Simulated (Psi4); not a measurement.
# One shape, several levels: triplet F2

Aim: a comparison of 3 runs (U-revPBE/cc-pVTZ, UB3LYP/cc-pVTZ, UM06-L/cc-pVTZ) of triplet F2. 

The results are computed with Psi4 1.11.

4 further runs of the same task are left out: 4 that didn't finish.

**Experimental background.**

The values below, for gaseous F₂ in its electronic ground state, are compiled in reference works and serve as a guide rather than as fine tests. The bond dissociation energy is given as 37.8 kcal/mol at 298 K [1], 156 kJ/mol [3] and 1.66 eV [2]. The last exceeds the usual zero-kelvin value of 1.60 eV by about the zero-point energy. A static calculation without spin–orbit coupling gives a well deeper than the zero-kelvin dissociation energy by about 0.09 eV: some 0.06 eV is zero-point energy, and 0.03 eV comes from the spin–orbit lowering of the two separated atoms. The dissociation enthalpy at 298 K lies about 0.04 eV above the zero-kelvin value.

The equilibrium bond length is 1.4119 Å from Raman spectroscopy [4], also listed as 1.41 Å [2]. An old value of 1.435 Å [5] is too long. The rotational constant, 0.89 cm⁻¹ [9], agrees with the shorter distance; the longer one would give about 0.86 cm⁻¹.

For the stretching vibration, the harmonic constant is 916.6 cm⁻¹ [2], and this is the number to set beside a harmonic calculation. An older value of 892 cm⁻¹ [8] lies near the observed fundamental, which anharmonicity places some 20 cm⁻¹ below the harmonic constant.

The first ionisation energy is 15.686 eV [2] or, rounded, 15.7 eV [6]; an old value of 15.83 eV [7] is high against the usual 15.7 eV. The electron affinity is 2.96 eV [10], an older value slightly below the usual 3.0–3.1 eV. It is to be compared with a calculation in which the anion is relaxed to its own, much longer bond length. The polarizability volume is 1.3 Å³ [11], a rounded older value.

Sources

[1] a printed reference work, on bond dissociation energies of gaseous molecules
[2] a printed reference work, on atomic polarizabilities and spectroscopic constants of diatomic molecules
[3] a printed reference work, on preparation and properties of halogen fluorides
[4] a printed reference work, on bond lengths and angles of gas-phase inorganic molecules
[5] a printed reference work, on semiempirical orbital calculations compared with observed diatomic molecules
[6] a printed reference work, on Hartree-Fock wave functions of diatomic molecules
[7] a printed reference work, on ionisation energies of atoms and small molecules
[8] a printed reference work, on real-space finite-difference calculations of diatomic molecules
[9] a printed reference work, on rotational energy levels and spectroscopy of linear molecules
[10] a printed reference work, on molecular dipole moments, polarizabilities and electron affinities
[11] a printed reference work, on intermolecular forces, dipole moments and molecular polarizabilities

The runs below aren't set against these values.

### Step 1. The molecule

F2 has 2 atoms, charge 0, and is taken as a triplet. SMILES of the parent species: `FF`. The shape is that of a PBE0-D4/def2-TZVP optimisation. That shape belongs to the parent species and isn't relaxed for this state.

Bond lengths: F1–F2 1.376 Å.

### Step 2. Energy and forces at U-revPBE/cc-pVTZ (run 1)

File job.json:

```json
{
  "schema_name": "qcschema_input",
  "schema_version": 1,
  "molecule": {
    "schema_name": "qcschema_molecule",
    "schema_version": 2,
    "symbols": ["F", "F"],
    "geometry": [-1.10341108, 0.40137783, -0.55746921, 1.10341108, -0.40137783, 0.55746921],
    "molecular_charge": 0,
    "molecular_multiplicity": 3,
    "fix_symmetry": "c1"
  },
  "driver": "gradient",
  "model": {
    "method": "revpbe",
    "basis": "cc-pVTZ"
  },
  "keywords": {
    "reference": "uks",
    "puream": true,
    "e_convergence": 1e-09,
    "d_convergence": 1e-08,
    "scf_type": "pk",
    "dft_radial_points": 99,
    "dft_spherical_points": 590,
    "maxiter": 100,
    "scf_properties": ["MULLIKEN_CHARGES", "MAYER_INDICES", "LOWDIN_CHARGES"]
  }
}
```

Run with:

```
$ psi4 --qcschema job.json -n 1 --memory 1600MB
```

stdout:

```text
[...]
  Running in c1 symmetry.
[...]
  Nuclear repulsion =   31.159450805153512
[...]
  Multiplicity = 3
[...]
  Nalpha       = 10
  Nbeta        = 8
[...]
    Number of basis functions: 60
[...]
   @UKS iter   1:  -199.38979225328788   -5.69794e-02   3.57972e-03 DIIS/ADIIS
[...]
   @UKS iter   8:  -199.40138286378939   -6.82121e-13   2.81572e-09 DIIS
[...]
   @S^2 Observed:                2.003594822E+00
[...]
  @UKS Final Energy:  -199.40138286378939
   => Energetics <=
    Nuclear Repulsion Energy =             31.1594508051535115
    One-Electron Energy =                -340.3430912138970825
    Two-Electron Energy =                 130.5610498425241985
    DFT Exchange-Correlation Energy =     -20.7787922975699892
    Empirical Dispersion Energy =           0.0000000000000000
    VV10 Nonlocal Energy =                  0.0000000000000000
    Total Energy =                       -199.4013828637893937
[...]
  Mulliken Charges: (a.u.)
   Center  Symbol    Alpha    Beta     Spin     Total
       1     F     5.00000  4.00000  1.00000  0.00000
       2     F     5.00000  4.00000  1.00000 -0.00000
   Total alpha = 10.00000, Total beta =  8.00000, Total charge =  0.00000
  Lowdin Charges: (a.u.)
   Center  Symbol    Alpha    Beta     Spin     Total
       1     F     5.00000  4.00000  1.00000  0.00000
       2     F     5.00000  4.00000  1.00000 -0.00000
  Total alpha = 10.00000, Total beta =  8.00000, Total charge = -0.00000
[...]
  -Total Gradient:
     Atom            X                  Y                   Z
    ------   -----------------  -----------------  -----------------
       1        0.314666253974     0.000000000000     0.000000000000
       2       -0.314666253974    -0.000000000000    -0.000000000000
[...]
```

The result, in JSON:

```text
{
 "driver": "gradient",
 "model": {
  "method": "revpbe",
  "basis": "cc-pVTZ"
 },
 "success": true,
 "return_result": [0.3146662539739664, 2.2079814692141075e-14, 1.0891518529759857e-13, -0.31466625397396697, -1.45367846291284e-14, -2.807675319060943e-14],
 "properties": {
  "calcinfo_nbasis": 60,
  "calcinfo_nmo": 60,
  "calcinfo_nalpha": 10,
  "calcinfo_nbeta": 8,
  "calcinfo_natom": 2,
  "nuclear_repulsion_energy": 31.15945080515351,
  "return_energy": -199.4013828637894,
  "return_gradient": [0.3146662539739664, 2.2079814692141075e-14, 1.0891518529759857e-13, -0.31466625397396697, -1.45367846291284e-14, -2.807675319060943e-14],
  "scf_one_electron_energy": -340.3430912138971,
  "scf_two_electron_energy": 130.5610498425242,
  "scf_xc_energy": -20.77879229756999,
  "scf_dipole_moment": [-6.240386263289821e-10, -1.209098904481928e-16, -5.86019138136845e-16],
  "scf_total_energy": -199.4013828637894,
  "scf_total_gradient": [0.3146662539739664, 2.2079814692141075e-14, 1.0891518529759857e-13, -0.31466625397396697, -1.45367846291284e-14, -2.807675319060943e-14],
  "scf_iterations": 8
 }
}
```

Run time: 8.4 s. Hardware: 1 thread of Intel Xeon Platinum 8259CL at 2.50GHz (Skylake/Cascade Lake), shared host; peak memory 0.43 GiB.

### Step 3. The energy at UB3LYP/cc-pVTZ (run 2)

File input.in:

```
memory 1600 mb

molecule {
  0 3
  F     -0.583900     0.212400    -0.295000
  F      0.583900    -0.212400     0.295000
  symmetry c1
  no_reorient
  no_com
}

set reference uks
set puream true
set e_convergence 1e-09
set d_convergence 1e-08
set scf_type pk
set dft_radial_points 99
set dft_spherical_points 590
set maxiter 100

result, w = energy("b3lyp/cc-pVTZ", return_wfn=True)
oeprop(w, "QUADRUPOLE", "MULLIKEN_CHARGES", "MAYER_INDICES")
print_variables()
```

Run with:

```
$ psi4 -n 1 input.in input.out
```

input.out:

```text
[...]
  Running in c1 symmetry.
[...]
  Nuclear repulsion =   31.159450748216873
[...]
  Multiplicity = 3
[...]
  Nalpha       = 10
  Nbeta        = 8
[...]
    Number of basis functions: 60
[...]
   @UKS iter   1:  -199.44618071013241   -1.27791e-01   3.38877e-03 ADIIS/DIIS
[...]
   @UKS iter   8:  -199.45803972788033   -8.64020e-12   6.92977e-09 DIIS
[...]
   @S^2 Observed:                2.006816577E+00
[...]
  @UKS Final Energy:  -199.45803972788033
   => Energetics <=
    Nuclear Repulsion Energy =             31.1594507482168730
    One-Electron Energy =                -340.3859376184122993
    Two-Electron Energy =                 126.6124070128919499
    DFT Exchange-Correlation Energy =     -16.8439598705768958
    Empirical Dispersion Energy =           0.0000000000000000
    VV10 Nonlocal Energy =                  0.0000000000000000
    Total Energy =                       -199.4580397278803616
[...]
 Multipole Moments:
 ------------------------------------------------------------------------------------
     Multipole            Electronic (a.u.)      Nuclear  (a.u.)        Total (a.u.)
 ------------------------------------------------------------------------------------
 L = 1.  Multiply by 2.5417464519 to convert [e a0] to [Debye]
 Dipole X            :         -0.0000000            0.0000000           -0.0000000
 Dipole Y            :          0.0000000            0.0000000            0.0000000
 Dipole Z            :         -0.0000000            0.0000000           -0.0000000
 Magnitude           :                                                    0.0000000
 L = 2.  Multiply by 1.3450342976 to convert [e a0^2] to [Debye ang]
 Quadrupole XX       :        -28.9509952           21.9152884           -7.0357068
 Quadrupole XY       :          8.1490992           -7.9719254            0.1771737
[...]
```

Run time: 6.6 s. Hardware: 1 thread of Intel Xeon Platinum 8259CL at 2.50GHz (Skylake/Cascade Lake), shared host; peak memory 0.43 GiB.

### Step 4. Energy and gradient at UM06-L/cc-pVTZ (run 3)

File calc.in:

```
memory 1.6 GB

molecule m {
  0 3
  F
  F 1 r2

  r2 = 1.375613
  symmetry c1
}

set {
  basis cc-pVTZ
  reference uks
  puream true
  e_convergence 1e-09
  d_convergence 1e-08
  scf_type pk
  dft_radial_points 99
  dft_spherical_points 590
  maxiter 100
}

E, wfn = gradient('m06-l', return_wfn=True)
oeprop(wfn, 'QUADRUPOLE', 'DIPOLE', 'WIBERG_LOWDIN_INDICES', title='M06-L')
print_variables()
```

Run with:

```
$ psi4 -i calc.in -o calc.out -n 1
```

calc.out:

```text
[...]
  Running in c1 symmetry.
[...]
  Nuclear repulsion =   31.159456957930765
[...]
  Multiplicity = 3
[...]
  Nalpha       = 10
  Nbeta        = 8
[...]
    Number of basis functions: 60
[...]
   @UKS iter   1:  -199.40864514465190   -1.00188e-01   3.37366e-03 DIIS/ADIIS
[...]
   @UKS iter   9:  -199.42187853657811   -3.69482e-13   6.25759e-09 DIIS
[...]
   @S^2 Observed:                2.008974200E+00
[...]
  @UKS Final Energy:  -199.42187853657811
   => Energetics <=
    Nuclear Repulsion Energy =             31.1594569579307645
    One-Electron Energy =                -340.3939072255796532
    Two-Electron Energy =                 130.6373598899162403
    DFT Exchange-Correlation Energy =     -20.8247881588454931
    Empirical Dispersion Energy =           0.0000000000000000
    VV10 Nonlocal Energy =                  0.0000000000000000
    Total Energy =                       -199.4218785365781059
[...]
  -Total Gradient:
     Atom            X                  Y                   Z
    ------   -----------------  -----------------  -----------------
       1        0.000000000000     0.000000000000     0.306155795168
       2        0.000000000000     0.000000000000    -0.306155795168
[...]
```

Run time: 12 s. Hardware: 1 thread of Intel Xeon Platinum 8259CL at 2.50GHz (Skylake/Cascade Lake), shared host; peak memory 0.71 GiB.

### Step 5. Overview of the runs

| run | level | task | energy (Eh) | dipole moment (D) | HOMO energy (eV) | ⟨S²⟩ | wall time |
| --- | --- | --- | --- | --- | --- | --- | --- |
| 1 | U-revPBE/cc-pVTZ | gradient | -199.401383 | 0.00 | -5.09 | 2.004 | 8.4 s |
| 2 | UB3LYP/cc-pVTZ | energy | -199.458040 | 0.00 | -7.43 | 2.007 | 6.6 s |
| 3 | UM06-L/cc-pVTZ | gradient | -199.421879 | 0.00 | -5.92 | 2.009 | 12 s |

### Step 6. Outcome

| quantity | value |
| --- | --- |
| run 3: total energy | -199.42188 Eh |
| run 3: dipole moment | 0.00 D |
| run 3: HOMO energy (highest over α and β) | -5.92 eV |
| run 3: ⟨S²⟩ | 2.009 |
| run 3: largest force on an atom | 15.743 eV/Å |

In words: Totals of different functionals can't be ranked against each other. All runs together took 27 s, the longest 12 s.
